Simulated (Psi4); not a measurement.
# B3LYP/def2-TZVPPD (core potential) run of InCl (SMILES [Cl][In])

Aim: the vertical singlet–triplet gap of InCl at B3LYP/def2-TZVPPD (core potential), from 2 runs. 

The results are computed with Psi4 1.11.

1 further run of the same task is left out (it didn't finish).

**What is known from experiment.**

These values, all taken from reference works, describe free InCl in the gas phase, not solid indium(I) chloride. In the ¹Σ ground state the bond length is 2.4012 Å [4]. Microwave spectroscopy gives Bₑ = 0.1090580 cm⁻¹ for ¹¹⁵In³⁵Cl in the X ¹Σ⁺ state [3], which corresponds to the same bond length. The harmonic wavenumber ωₑ of that state, from electronic band spectra, is 317.4 cm⁻¹ [3], to be compared with a computed harmonic value. In the excited A ³Π₀⁺ state the bond is shorter and stiffer: band spectra give rₑ = 2.333 Å, Bₑ = 0.1155 cm⁻¹ and ωₑ = 340.3 cm⁻¹ [3].

The dissociation energy D₀ of ¹¹⁵In³⁵Cl is given as 428 kJ/mol [1] and, from thermochemical data with spectroscopic evidence, as 4.44 eV [3], which is the same energy in other units. Another compilation gives 435 kJ/mol for the bond strength [2]. The difference of 7 kJ/mol is smaller than the effect of spin-orbit coupling, which lowers the separated atoms, chiefly indium, more than the molecule. A calculation that omits it overestimates the dissociation energy by roughly 20 kJ/mol (0.2 eV), before any other error.

The first ionisation energy is listed as 9.51 eV, a value that its source marks as less certain [6], while photoelectron spectroscopy gives a vertical value of 9.75 eV [3]. The latter is the one to set beside an energy difference computed at the geometry of the neutral molecule. In the ultraviolet, molecular absorption spectrometry uses a wavelength of 267.2 nm [5].

Microwave spectroscopy gives nuclear quadrupole coupling constants e²Qq of −657 MHz at indium and −13.7 MHz at chlorine [7]. A second compilation lists 657.48 MHz for ¹¹⁵In [8], which matches the microwave result in magnitude but not in sign, and is best read as a magnitude. The chlorine coupling is far weaker than in a free chlorine atom, as expected for a strongly ionic bond.

Sources

[1] a printed reference work, on Group 13 diatomic hydrides and halides
[2] a printed reference work, on melting points, boiling points and bond dissociation energies
[3] a printed reference work, on spectroscopic constants of diatomic indium halides
[4] a printed reference work, on bond properties of heteronuclear diatomic molecules
[5] a printed reference work, on molecular absorption spectrometry of diatomic metal halides
[6] a printed reference work, on gas-phase ionization energies and ion thermochemistry of chlorine compounds
[7] a printed reference work, on nuclear quadrupole coupling in group III compounds
[8] a printed reference work, on nuclear quadrupole resonance data for metal compounds

The runs below aren't set against these values.

### 1 The structure to begin with

InCl: 2 atoms, total charge 0, spin state singlet. As SMILES, `[Cl][In]`. The shape is that of a PBE0-D4/def2-TZVP optimisation.

Bond lengths: Cl1–In2 2.414 Å.

### 2 Energy and forces at B3LYP/def2-TZVPPD (core potential)

File calc.py:

```python
import psi4

psi4.set_memory('2200 MB')
psi4.set_num_threads(1)
psi4.set_output_file('output.dat', False)

m = psi4.geometry("""
0 1
Cl     0.00000000     0.00000000    -0.02632388
In     0.00000000     0.00000000     4.53456791
units bohr
symmetry c1
""")

psi4.set_options({
    'basis': 'def2-TZVPPD',
    'puream': True,
    'e_convergence': 1e-09,
    'd_convergence': 1e-08,
    'scf_type': 'pk',
    'dft_radial_points': 99,
    'dft_spherical_points': 590,
})

result, w = psi4.gradient("b3lyp", molecule=m, return_wfn=True)
psi4.oeprop(w, "WIBERG_LOWDIN_INDICES", "MAYER_INDICES", "QUADRUPOLE")
print('gradient / Eh bohr^-1')
print(result.np.round(6))
print(f'energy = {w.energy():.10f} Eh')
```

Launch:

```
$ python calc.py
```

output.dat:

```text
[...]
    !!!  WARNING: ECP capability is in beta. Please check occupations closely.  !!!
[...]
  Running in c1 symmetry.
[...]
  Nuclear repulsion =   78.274165763533730
[...]
  Multiplicity = 1
[...]
  Nalpha       = 19
  Nbeta        = 19
[...]
    Number of basis functions: 107
[...]
   @RKS iter   1:  -650.33481718773885   -7.53638e-01   6.32920e-03 DIIS/ADIIS
[...]
   @RKS iter  11:  -650.51962145027846   -1.93268e-12   4.14973e-09 DIIS
[...]
    Orbital Energies [Eh]
    ---------------------
    Doubly Occupied:
       1A   -101.473604     2A     -9.406390     3A     -7.163389
       4A     -7.161512     5A     -7.161512     6A     -4.683492
       7A     -3.086500     8A     -3.086500     9A     -3.079839
      10A     -0.793304    11A     -0.774013    12A     -0.774013
      13A     -0.768507    14A     -0.768507    15A     -0.740215
      16A     -0.386862    17A     -0.295594    18A     -0.295594
      19A     -0.263956
[...]
  @RKS Final Energy:  -650.51962145027846
   => Energetics <=
    Nuclear Repulsion Energy =             78.2741657635337305
    One-Electron Energy =               -1127.4709227563705554
    Two-Electron Energy =                 435.0867932318708995
    DFT Exchange-Correlation Energy =     -36.4096576893126098
    Empirical Dispersion Energy =           0.0000000000000000
    VV10 Nonlocal Energy =                  0.0000000000000000
    Total Energy =                       -650.5196214502784642
[...]
  -Total Gradient:
     Atom            X                  Y                   Z
    ------   -----------------  -----------------  -----------------
       1        0.000000000106    -0.000000000021     0.005828486004
       2       -0.000000000106     0.000000000021    -0.005830738139
[...]
 Multipole Moments:
 ------------------------------------------------------------------------------------
     Multipole            Electronic (a.u.)      Nuclear  (a.u.)        Total (a.u.)
 ------------------------------------------------------------------------------------
 L = 1.  Multiply by 2.5417464519 to convert [e a0] to [Debye]
 Dipole X            :          0.0000000            0.0000000            0.0000000
 Dipole Y            :         -0.0000000            0.0000000           -0.0000000
 Dipole Z            :         38.5095111          -37.0969315            1.4125795
 Magnitude           :                                                    1.4125795
 L = 2.  Multiply by 1.3450342976 to convert [e a0^2] to [Debye ang]
 Quadrupole XX       :        -25.3381402            0.0000000          -25.3381402
 Quadrupole XY       :          0.0000000            0.0000000            0.0000000
[...]
```

Standard output:

```text
gradient / Eh bohr^-1
[[ 0.       -0.        0.005828]
 [-0.        0.       -0.005831]]
energy = -650.5196214503 Eh
```

Wall time 21 s (1 thread of AMD EPYC 7R43 (Zen 3), shared host); peak memory 0.74 GiB.

### 3 The triplet: the energy at UB3LYP/def2-TZVPPD (core potential)

File input.dat:

```
memory 2200 MB

molecule system {
  0 3
  Cl     0.00000000     0.00000000    -0.02632388
  In     0.00000000     0.00000000     4.53456791
  units bohr
  symmetry c1
}

set {
  reference uks
  puream true
  e_convergence 1e-09
  d_convergence 1e-08
  scf_type pk
  dft_radial_points 99
  dft_spherical_points 590
  maxiter 100
}

result, w = energy("b3lyp/def2-TZVPPD", return_wfn=True)
print_variables()
```

Launch:

```
$ psi4 input.dat output.dat -n 1
```

output.dat:

```text
[...]
    !!!  WARNING: ECP capability is in beta. Please check occupations closely.  !!!
[...]
  Running in c1 symmetry.
[...]
  Nuclear repulsion =   78.274165763533730
[...]
  Multiplicity = 3
[...]
  Nalpha       = 20
  Nbeta        = 18
[...]
    Number of basis functions: 107
[...]
   @UKS iter   1:  -650.20274208095179   -6.21563e-01   6.10744e-03 DIIS/ADIIS
[...]
   @UKS iter  13:  -650.38661646597609   -2.38742e-12   5.70341e-09 DIIS
[...]
   @S^2 Observed:                2.004014255E+00
[...]
    Orbital Energies [Eh]
    ---------------------
    Alpha Occupied:
       1A   -101.528656     2A     -9.459415     3A     -7.223142
       4A     -7.212742     5A     -7.212296     6A     -4.707577
       7A     -3.112918     8A     -3.108584     9A     -3.103492
      10A     -0.835290    11A     -0.799370    12A     -0.794587
      13A     -0.793832    14A     -0.791097    15A     -0.777841
      16A     -0.429197    17A     -0.334362    18A     -0.333973
      19A     -0.313825    20A     -0.141527
    Alpha Virtual:
      21A     -0.094445    22A     -0.031347    23A     -0.000864
      24A      0.042124    25A      0.042424    26A      0.047160
[...]
  @UKS Final Energy:  -650.38661646597609
   => Energetics <=
    Nuclear Repulsion Energy =             78.2741657635337305
    One-Electron Energy =               -1126.1332964504208576
    Two-Electron Energy =                 433.8415492446450230
    DFT Exchange-Correlation Energy =     -36.3690350237340496
    Empirical Dispersion Energy =           0.0000000000000000
    VV10 Nonlocal Energy =                  0.0000000000000000
    Total Energy =                       -650.3866164659760898
[...]
 Multipole Moments:
 ------------------------------------------------------------------------------------
     Multipole            Electronic (a.u.)      Nuclear  (a.u.)        Total (a.u.)
 ------------------------------------------------------------------------------------
 L = 1.  Multiply by 2.5417464519 to convert [e a0] to [Debye]
 Dipole X            :         -0.0000000            0.0000000           -0.0000000
 Dipole Y            :          0.0000000            0.0000000            0.0000000
 Dipole Z            :         37.9286951          -37.0969315            0.8317635
 Magnitude           :                                                    0.8317635
[...]
```

Wall time 16 s (1 thread of AMD EPYC 7R43 (Zen 3), shared host); peak memory 0.74 GiB.

### 4 Summary of results

At B3LYP/def2-TZVPPD (core potential):

| quantity | value |
| --- | --- |
| singlet: total energy | -650.51962 Eh |
| singlet: dipole moment | 3.59 D |
| singlet: HOMO energy | -7.18 eV |
| singlet: LUMO energy | -2.09 eV |
| singlet: HOMO–LUMO gap | 5.09 eV |
| singlet: largest force on an atom | 0.300 eV/Å |
| triplet: total energy | -650.38662 Eh |
| triplet: dipole moment | 2.11 D |
| triplet: HOMO energy (highest over α and β) | -3.85 eV |
| triplet: ⟨S²⟩ | 2.004 |
| vertical energy of the triplet above the singlet | 3.619 eV |

**Reading.** At this shape the triplet lies 3.62 eV (349 kJ/mol) above the singlet. The largest force (singlet) is 0.30 eV/Å: the shape isn't a stationary point for this species at this level.
